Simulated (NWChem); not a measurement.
**SiF4 (silicon tetrafluoride): levels of theory compared**

Wanted: a comparison of 3 runs (PBE/6-311+G**, SVWN5/6-311+G**, CCSD(T)/6-311+G**) of SiF4 (silicon tetrafluoride). 

Program for the calculation: NWChem 7.3.0.

**Experimental background.**

The values below come from reference works and describe gaseous, tetrahedral SiF₄. The standard enthalpy of formation from the elements is −1615.0 ± 0.8 kJ/mol [1], and a second compilation gives −1614.95 ± 0.85 kJ/mol at 298.15 K [3], which is the same figure before rounding. An older value of −370 kcal/mol at 298.15 K [2] is less negative by some 16 kcal/mol, far outside those uncertainties, and is best set aside. For the Si–F bond length, 155.5 pm [7] stands beside an average of 1.561 ± 0.003 Å [8]. The usual value is close to 1.55 Å, which favours the shorter length and makes the longer one doubtful at the level of its stated uncertainty. The symmetric stretch ν₁ (A₁) is put at 800.8 cm⁻¹ [5] and 800 cm⁻¹ [6], and the antisymmetric stretch ν₃ (F₂) at 1029.6 [5], 1031 [4] and 1031.8 cm⁻¹ [6]. Of the bends, ν₂ (E) is given as 264.2 [5] and 268 cm⁻¹ [6], and ν₄ (F₂) as 388.7 [5], 389.4 [6] and 391 cm⁻¹ [4]. The widest disagreement among these frequencies is thus the 4 cm⁻¹ in ν₂, a mode that is forbidden in the infrared.

Photoelectron spectroscopy of the gas gives a Si 2p binding energy of 111.5 eV [9]. In soft X-ray absorption, Rydberg series converge to limits at 110.8 and 111.4 eV [11]; their separation of 0.6 eV matches the familiar spin–orbit splitting of Si 2p, so that they probably mark the 2p₃/₂ and 2p₁/₂ thresholds. Whether the photoelectron value is read as the 2p₃/₂ line or as the statistically weighted mean of the doublet, it lies about half an electronvolt or more above the corresponding energy from the series limits. It is the better guide to the absolute energy, because a series limit depends on the assignment and extrapolation of the series, whereas the splitting is less affected. The average dipole polarizability of the ground state is 5.45 × 10⁻²⁴ cm³ [10]. This is well above the purely electronic polarizability, roughly 3.3 × 10⁻²⁴ cm³, and the excess probably reflects the vibrational contribution of the strongly polar F₂ modes. A calculation with fixed nuclei omits that contribution and would fall far below the tabulated value.

Sources

[1] a printed reference work, on standard thermodynamic data of inorganic substances
[2] a printed reference work, on heats and free energies of formation of inorganic compounds
[3] a printed reference work, on standard thermochemical values of elements and compounds
[4] a printed reference work, on vibrational frequencies and rotational constants of small molecules
[5] a printed reference work, on vibrational frequencies of tetrahedral halogeno compounds
[6] a printed reference work, on vibrational frequencies of small polyatomic molecules
[7] a printed reference work, on bonding and geometry of period 3 fluorides
[8] a printed reference work, on bond lengths and angles of inorganic molecules
[9] a printed reference work, on core-level binding energies from photoelectron spectroscopy
[10] a printed reference work, on average electric dipole polarizabilities of molecules
[11] a printed reference work, on synchrotron absorption and photoionization spectroscopy of molecules

The runs below aren't set against these values.

### 1 The molecule

The species is SiF4 (5 atoms), meant as a singlet with charge 0. SMILES: `F[Si](F)(F)F`. The coordinates come from a PBE0-D4/def2-TZVP relaxation.

Bond lengths: F1–Si2 1.562 Å, Si2–F3 1.562 Å, Si2–F4 1.562 Å, Si2–F5 1.562 Å. Angles: F1–Si2–F3 109.5°, F1–Si2–F4 109.5°, F1–Si2–F5 109.5°, F3–Si2–F4 109.5°, F3–Si2–F5 109.5°, F4–Si2–F5 109.5°.

### 2 Energy and forces at PBE/6-311+G(d,p) (run 1)

File f4si.nw:

```
start f4si
memory 2200 mb

geometry noautosym nocenter noautoz
 F      0.143200    -0.791930     1.338460
 Si     0.000000     0.000000     0.000000
 F     -1.047100     1.144420     0.181750
 F     -0.477230    -0.967810    -1.129040
 F      1.381130     0.615320    -0.391170
end

basis "ao basis" spherical bse
 * library 6-311+G**
end

dft
 xc xpbe96 cpbe96
 grid fine
 convergence energy 1e-08
 maxiter 100
 mulliken
end

task dft gradient
```

Command:

```sh
$ nwchem f4si.nw > f4si.out
```

The log of the run:

```text
[...]
          Wavefunction type:  closed shell.
          No. of atoms     :     5
          No. of electrons :    50
[...]
          Charge           :     0
          Spin multiplicity:     1
[...]
          AO basis - number of functions:   118
[...]
              XC Information
              --------------
          PerdewBurkeErnzerhof Exchange Functional  1.000
            Perdew 1991 LDA Correlation Functional  1.000 local
           PerdewBurkeErnz. Correlation Functional  1.000 non-local
[...]
 d= 0,ls=0.0,diis     1   -688.5657285070 -9.60D+02  1.49D-02  2.24D+00     2.5
[...]
 d= 0,ls=0.0,diis     8   -688.7214030338  5.75D-09  1.02D-06  1.22D-07    15.4
         Total DFT energy =     -688.721403033839
      One electron energy =    -1498.651111014093
           Coulomb energy =      600.792524596359
    Exchange-Corr. energy =      -62.473775815093
 Nuclear repulsion energy =      271.610959198988
[...]
      Total Density - Mulliken Population Analysis
     ---------------------------------------------
    Atom       Charge   Shell Charges
 -----------   ------   -------------------------------------------------------
    1 F    9     9.32   1.08  0.92  1.18  1.08  2.35  0.90  1.75 -0.05  0.09  0.00
    2 Si  14    12.71   0.79  1.18  0.94  1.04  0.80 -0.58  1.98  3.89  0.71  0.81  0.56  0.03 -0.04  0.61
    3 F    9     9.32   1.08  0.92  1.18  1.08  2.35  0.90  1.75 -0.05  0.09  0.00
    4 F    9     9.32   1.08  0.92  1.18  1.08  2.35  0.90  1.75 -0.05  0.09  0.00
    5 F    9     9.32   1.08  0.92  1.18  1.08  2.35  0.90  1.75 -0.05  0.09  0.00
[...]
  wavefunction    = closed shell
                         DFT ENERGY GRADIENTS
    atom               coordinates                        gradient
                 x          y          z           x          y          z
   1 F       0.270609  -1.496531   2.529323   -0.002667   0.014740  -0.024909
   2 Si      0.000000   0.000000   0.000000   -0.000001  -0.000004   0.000002
   3 F      -1.978732   2.162640   0.343458    0.019484  -0.021296  -0.003381
   4 F      -0.901834  -1.828896  -2.133576    0.008883   0.018012   0.021012
   5 F       2.609957   1.162786  -0.739204   -0.025699  -0.011452   0.007277
[...]
```

Run time: 20 s. Hardware: 1 thread of Intel Xeon at 2.60GHz (Ice Lake), shared host; peak memory 0.12 GiB.

### 3 Energy and gradient at SVWN5/6-311+G(d,p) (run 2)

File run.py:

```python
from ase import Atoms
from ase.calculators.nwchem import NWChem

system = Atoms(['F', 'Si', 'F', 'F', 'F'], positions=[
    [0.143200, -0.791930, 1.338460],
    [0.000000, -0.000000, -0.000000],
    [-1.047100, 1.144420, 0.181750],
    [-0.477230, -0.967810, -1.129040],
    [1.381130, 0.615320, -0.391170],
])

calc = NWChem(
    label='f4si',
    theory='dft',
    memory='2200 mb',
    basis='6-311+G**',
    basispar='spherical bse',
    dft={'xc': 'slater vwn_5', 'mult': '1', 'grid': 'fine', 'convergence': 'energy 1e-08', 'iterations': '100', 'mulliken': None},
)
system.calc = calc

forces = system.get_forces()
print("Total energy (eV):", round(system.get_potential_energy(), 6))
print("forces (eV/A):")
for s, f in zip(system.symbols, forces):
    print(f"{s:2s} {f[0]:10.5f} {f[1]:10.5f} {f[2]:10.5f}")
print("dipole (e A):", system.get_dipole_moment().round(4))
```

Command:

```sh
$ export ASE_NWCHEM_COMMAND="nwchem PREFIX.nwi > PREFIX.nwo"
$ python run.py
```

The log of the run:

```text
Total energy (eV): -18655.953355
forces (eV/A):
F     0.06500   -0.35898    0.60657
Si    0.00005    0.00015   -0.00005
F    -0.47442    0.51859    0.08228
F    -0.21638   -0.43863   -0.51165
F     0.62576    0.27886   -0.17715
dipole (e A): [-0. -0.  0.]
```

The calculator wrote f4si.nwi:

```
title "f4si"

permanent_dir f4si

scratch_dir f4si

start f4si

geometry units angstrom nocenter noautosym noautoz
  F  1.4319999999999999e-01 -7.9193000000000002e-01 1.3384600000000000e+00
  Si 0.0000000000000000e+00 -0.0000000000000000e+00 -0.0000000000000000e+00
  F  -1.0470999999999999e+00 1.1444200000000000e+00 1.8174999999999999e-01
  F  -4.7722999999999999e-01 -9.6780999999999995e-01 -1.1290400000000000e+00
  F  1.3811300000000000e+00 6.1531999999999998e-01 -3.9117000000000002e-01
end

memory 2200 mb

basis spherical bse noprint
   * library 6-311+G**
end

dft
  xc slater vwn_5
  mult 1
  grid fine
  convergence energy 1e-08
  iterations 100
  mulliken
end

task dft gradient
```

f4si.nwo:

```text
Northwest Computational Chemistry Package (NWChem) 7.3.0
             --------------------------------------------------------

           Job information
           ---------------

    nwchem branch   = 7.3.0
    use scalapack   = T
    input           = f4si.nwi
    prefix          = f4si.
    data base       = f4si/f4si.db
    status          = startup
    nproc           =        1

           Memory information
           ------------------

    heap     =     72089596 doubles =      550.0 Mbytes
    stack    =     72089601 doubles =      550.0 Mbytes
    global   =    144179200 doubles =     1100.0 Mbytes (distinct from heap & stack)
    total    =    288358397 doubles =     2200.0 Mbytes
    verify   = yes
    hardfail = no

           Directory information
           ---------------------

  0 permanent = f4si
  0 scratch   = f4si

                                NWChem Input Module
                                -------------------

                                       f4si
                                       ----

[... 84 lines left out ...]
  convergence criterion.
[... 17 lines left out ...]
          Convergence on gradient requested:  5.00D-04
[... 21 lines left out ...]
          Convergence aids based upon iterative change in
[... 28 lines left out ...]
 1-e energy   =   -1497.683239
[... 41 lines left out ...]
         Total DFT energy =     -685.593645934919
[... 2 lines left out ...]
    Exchange-Corr. energy =      -59.193732079679
[... 910 lines left out ...]
          Convergence on energy requested:  1.00D-08
[... 19 lines left out ...]
          Spatial weights used:  Erf1
[... 4 lines left out ...]
          total energy or number of iterations.
[... 18 lines left out ...]
                            NWChem DFT Gradient Module
                            --------------------------

                                       f4si

  charge          =   0.00
  wavefunction    = closed shell

                         DFT ENERGY GRADIENTS

    atom               coordinates                        gradient
                 x          y          z           x          y          z
   1 F       0.270609  -1.496531   2.529323   -0.001264   0.006981  -0.011796
   2 Si      0.000000   0.000000   0.000000   -0.000001  -0.000003   0.000001
   3 F      -1.978732   2.162640   0.343458    0.009226  -0.010085  -0.001600
   4 F      -0.901834  -1.828896  -2.133576    0.004208   0.008530   0.009950
   5 F       2.609957   1.162786  -0.739204   -0.012169  -0.005423   0.003445

                 ----------------------------------------
                 |  Time  |  1-e(secs)   |  2-e(secs)   |
                 ----------------------------------------
                 |  CPU   |       0.01   |       3.38   |
                 ----------------------------------------
                 |  WALL  |       0.01   |       3.38   |
                 ----------------------------------------

 Task  times  cpu:       18.7s     wall:       18.7s
 Total times  cpu:       18.7s     wall:       18.7s
```

Run time: 20 s. Hardware: 1 thread of Intel Xeon at 2.60GHz (Ice Lake), shared host; peak memory 0.12 GiB.

### 4 The energy at CCSD(T)/6-311+G(d,p) (run 3)

File f4si.nw:

```
start f4si
title "F4Si energy"
memory stack 880 mb heap 220 mb global 1100 mb
charge 0
geometry noautosym nocenter noautoz
F     0.143200   -0.791930    1.338460
Si    0.000000    0.000000    0.000000
F    -1.047100    1.144420    0.181750
F    -0.477230   -0.967810   -1.129040
F     1.381130    0.615320   -0.391170
end
basis spherical bse
* library 6-311+G**
end
scf
singlet
rhf
thresh 1e-08
maxiter 80
print low
end
ccsd
freeze core 9
maxiter 60
end
task ccsd(t) energy
```

Command:

```sh
$ nwchem f4si.nw > f4si.out
```

The log of the run:

```text
[...]
  functions       =   118
[...]
  wavefunction    = RHF
[...]
         Total SCF energy =   -687.075677475586
      One-electron energy =  -1498.455419362112
      Two-electron energy =    539.768782687538
 Nuclear repulsion energy =    271.610959198988
        Time for solution =     18.9s
[...]
 Total MP2 energy:           -687.989286578133488
[...]
             energy      energy      error      ampl     ampl      Block
                                                time     time      time
[...]
 Total CCSD energy:           -687.986885347741122
[...]
 Total CCSD+T(CCSD) energy:           -688.009958273153757
[...]
 Total CCSD(T) energy:                -688.007952711100302
[...]
```

Wall time 7.3 min (1 thread of Intel Xeon at 2.60GHz (Ice Lake), shared host); peak memory 0.61 GiB.

### 5 Overview of the runs

```csv
run,level,task,integration grid,energy (Eh),dipole moment (D),HOMO energy (eV),LUMO energy (eV),wall time
1,PBE/6-311+G**,gradient,fine,-688.721403,0.00,-10.79,-1.38,20 s
2,SVWN5/6-311+G**,gradient,fine,-685.593646,0.00,-11.06,-1.54,20 s
3,CCSD(T)/6-311+G**,energy,–,-688.007953,–,–,–,7.3 min
```

### 6 Outcome

```
                                          quantity          value
                               run 3: total energy  -688.00795 Eh
run 3: correlation energy (9 core orbitals frozen)     -932.3 mEh
                             run 3: (T) correction     -21.07 mEh
```

In words: Totals of different functionals can't be ranked against each other. All runs together took 7.9 min, the longest 7.3 min.
